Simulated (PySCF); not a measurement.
**One shape, several levels: doublet BrF+**

Aim: a comparison of 6 runs (UHF/STO-3G, UHF/3-21G, UCAM-B3LYP/cc-pVTZ, UM06-2X/cc-pVTZ, UM06-L/cc-pVTZ, UCCSD(T)/cc-pVTZ) of doublet BrF+. 

The calculation is run with PySCF 2.14.0.

7 further runs of the same task are left out: 7 set aside as unsound or not needed.

**Experimental background.**

All values here are compiled ones for gaseous BrF, better suited to checking a calculation broadly than to fine tests.

The bond length is given as 1.76 Å, mainly from molecular spectroscopy [4], and as 1.7556 Å [5]. The second is an older value, slightly below the usual equilibrium length of 1.76 Å, so its last two digits should carry little weight.

The bond dissociation energy is 59.4 kcal/mol at 298 K [9]. The same figure recurs elsewhere [10][11] and counts once; it is old, and some later compilations give more. A static calculation without spin-orbit coupling should come out roughly 4 kcal/mol higher, mostly because of the splitting in atomic bromine. Zero-point energy, about 1 kcal/mol, is nearly cancelled by the thermal correction to 298 K.

The formation enthalpy is −58.6 kJ/mol at 298.15 K [1], −12.1 ± 0.4 kcal/mol (about −51 kJ/mol) at 0 K [3], and −93.8 kJ/mol in another compilation [2]. The first two agree once the heat content of the elements, chiefly condensed bromine, is allowed for. Combined with the enthalpies of the gaseous atoms, −58.6 kJ/mol also reproduces the dissociation energy above, whereas −93.8 kJ/mol would require a bond stronger by some 35 kJ/mol and is doubtful.

The dipole moment is listed as 1.42 D [6] and 1.29 D [7]. The lower figure is an old microwave value, and later measurements support the higher.

The ⁷⁹Br quadrupole coupling is 1089.0 MHz in magnitude [8], an old value that tests the size of the computed field gradient but not its sign.

Sources

[1] a printed reference work, on standard electrode potentials and thermochemical data tables
[2] a printed reference work, on standard thermodynamic properties of inorganic substances
[3] a printed reference work, on enthalpies of formation of small gas molecules
[4] a printed reference work, on bond energies and bond lengths of simple molecules
[5] a printed reference work, on bond force constants and lengths of diatomic molecules
[6] a printed reference work, on molecular shape, bond polarity and dipole moments
[7] a printed reference work, on preparation and properties of halogen fluorides
[8] a printed reference work, on nuclear quadrupole coupling in diatomic halides
[9] a printed reference work, on bond dissociation energies of gaseous molecules
[10] a printed reference work, on lone pairs, electronegativity and diatomic bond energies
[11] a printed reference work, on thermodynamic properties of gaseous interhalogen compounds

This is context; the session makes no direct comparison.

### Step 1. The system as given

The species is BrF+ (2 atoms), meant as a doublet with charge +1. As SMILES of the parent species, `FBr`. The shape is that of a GFN2-xTB optimisation. That shape belongs to the parent species and isn't relaxed for this state.

Bond lengths: F1–Br2 1.800 Å.

### Step 2. The energy at UHF/STO-3G (run 1)

job.py

```python
from pyscf import gto, scf

system = gto.M(
    atom=[
    ('F', (0.000000, 0.000000, 0.000000)),
    ('Br', (0.000000, 0.000000, 1.799940)),
],
    verbose=3,
    max_memory=1860,
    basis='sto-3g',
    spin=1,
    charge=1,
)

myscf = scf.UHF(system)
myscf.conv_tol = 1e-10
myscf.kernel()
if not myscf.converged:
    myscf = myscf.newton().run(myscf.mo_coeff, myscf.mo_occ)

e_tot = myscf.e_tot
print('E(%s) = %.9f' % ('HF', e_tot))
```

Launch:

```
$ OMP_NUM_THREADS=1 python job.py
```

The program printed:

```text
converged SCF energy = -2642.31409349839  <S^2> = 0.95454148  2S+1 = 2.1950321
E(HF) = -2642.314093498
```

Wall time 0.44 s (1 thread of Intel Xeon 6975P-C (Granite Rapids), shared host); peak memory 0.1 GiB.

### Step 3. The energy at UHF/3-21G (run 2)

job.py

```python
from pyscf import gto

mol = gto.M(
    atom=[
    ('F', (0.000000, 0.000000, 0.000000)),
    ('Br', (0.000000, 0.000000, 1.799940)),
],
    max_memory=1860,
    verbose=3,
    spin=1,
    basis='3-21g',
    charge=1,
)

mf = mol.UHF()
mf.conv_tol = 1e-10
mf.kernel()
if not mf.converged:
    mf = mf.newton().run(mf.mo_coeff, mf.mo_occ)

energy = mf.e_tot
print('E = %.10f Eh' % energy)
```

Launch:

```
$ OMP_NUM_THREADS=1 python job.py
```

The program printed:

```text
SCF not converged.
SCF energy = -2658.46567018589 after 50 cycles  <S^2> = 0.84047676  2S+1 = 2.0885179
converged SCF energy = -2658.47327708966  <S^2> = 0.9861915  2S+1 = 2.223683
E = -2658.4732770897 Eh
```

Run time: 0.72 s. Hardware: 1 thread of Intel Xeon 6975P-C (Granite Rapids), shared host; peak memory 0.11 GiB.

### Step 4. A single-point energy at UCAM-B3LYP/cc-pVTZ (run 3)

run.py

```python
from pyscf import gto, dft

mol = gto.M(
    atom='''
F    0.000000   0.000000   0.000000
Br   0.000000   0.000000   1.799940
''',
    charge=1,
    spin=1,
    max_memory=1860,
    basis='cc-pvtz',
    verbose=3,
)

ks = dft.UKS(mol)
ks.xc = 'cam-b3lyp'
ks.grids.level = 5
ks.conv_tol = 1e-10
ks.kernel()
if not ks.converged:
    ks = ks.newton().run(ks.mo_coeff, ks.mo_occ)

e_tot = ks.e_tot
print(f'total energy: {e_tot:.8f} hartree')
```

Launch:

```
$ OMP_NUM_THREADS=1 python run.py
```

The program printed:

```text
WARN: HOMO -0.33716902331373 >= LUMO -0.337169023313734

converged SCF energy = -2673.67978539144  <S^2> = 0.7530495  2S+1 = 2.0030472
total energy: -2673.67978539 hartree
```

Wall time 15 s (1 thread of Intel Xeon 6975P-C (Granite Rapids), shared host); peak memory 0.35 GiB.

Runs 4 to 5 aren't shown in full; the table further down has their settings and results.

### Step 5. A single-point energy at UCCSD(T)/cc-pVTZ (run 6)

mol.xyz

```xyz
2

F      0.000000     0.000000     0.000000
Br     0.000000     0.000000     1.799940
```

run.py

```python
from pyscf import gto, cc

molecule = gto.Mole()
molecule.atom = 'mol.xyz'
molecule.verbose = 3
molecule.max_memory = 1860
molecule.basis = 'cc-pvtz'
molecule.charge = 1
molecule.spin = 1
molecule.build()

myscf = molecule.UHF()
myscf.conv_tol = 1e-10
myscf.kernel()
if not myscf.converged:
    myscf = myscf.newton().run(myscf.mo_coeff, myscf.mo_occ)

mycc = cc.CCSD(myscf, frozen=10)
mycc.kernel()
e_t = mycc.ccsd_t()
e_tot = mycc.e_tot + e_t
print('Final energy', e_tot)
```

Launch:

```
$ OMP_NUM_THREADS=1 python run.py
```

The program printed:

```text
converged SCF energy = -2671.44887219177  <S^2> = 0.86218341  2S+1 = 2.1092021
E(UCCSD) = -2671.918041859874  E_corr = -0.4691696681093873
UCCSD(T) correction = -0.0185945573757194
Final energy -2671.93663641725
```

It took 26 s on 1 thread of Intel Xeon 6975P-C (Granite Rapids), shared host; peak memory 0.77 GiB.

### Step 6. Overview of the runs

```csv
run,level,integration grid,frozen core orbitals,energy (Eh),HOMO energy (eV),LUMO energy (eV),⟨S²⟩,wall time
1,UHF/STO-3G,–,–,-2642.314093,-19.41,-8.40,0.955,0.44 s
2,UHF/3-21G,–,–,-2658.473277,-20.70,-10.14,0.986,0.72 s
3,UCAM-B3LYP/cc-pVTZ,5,–,-2673.679785,-19.12,-13.75,0.753,15 s
4,UM06-2X/cc-pVTZ,5,–,-2673.576677,-19.17,-13.44,0.756,14 s
5,UM06-L/cc-pVTZ,5,–,-2673.479539,-16.19,-15.63,0.754,11 s
6,UCCSD(T)/cc-pVTZ,–,10,-2671.936636,-21.22,-10.10,0.862,26 s
```

### Step 7. Outcome

```
                                                         quantity           value
                                              run 6: total energy  -2671.93664 Eh
run 6: HOMO energy (Hartree–Fock orbitals) (highest over α and β)       -21.22 eV
 run 6: LUMO energy (Hartree–Fock orbitals) (lowest over α and β)       -10.10 eV
              run 6: correlation energy (10 core orbitals frozen)      -487.8 mEh
                                            run 6: (T) correction      -18.59 mEh
                         run 6: ⟨S²⟩ of the reference determinant           0.862
                                             run 6: T1 diagnostic           0.034
```

Totals of different functionals can't be ranked against each other. In run 1 the basis is minimal, so the values are rough. Spin contamination of the reference: run 2 ⟨S²⟩ = 0.99, run 1 ⟨S²⟩ = 0.95, run 6 ⟨S²⟩ = 0.86. All runs together took 67 s, the longest 26 s.
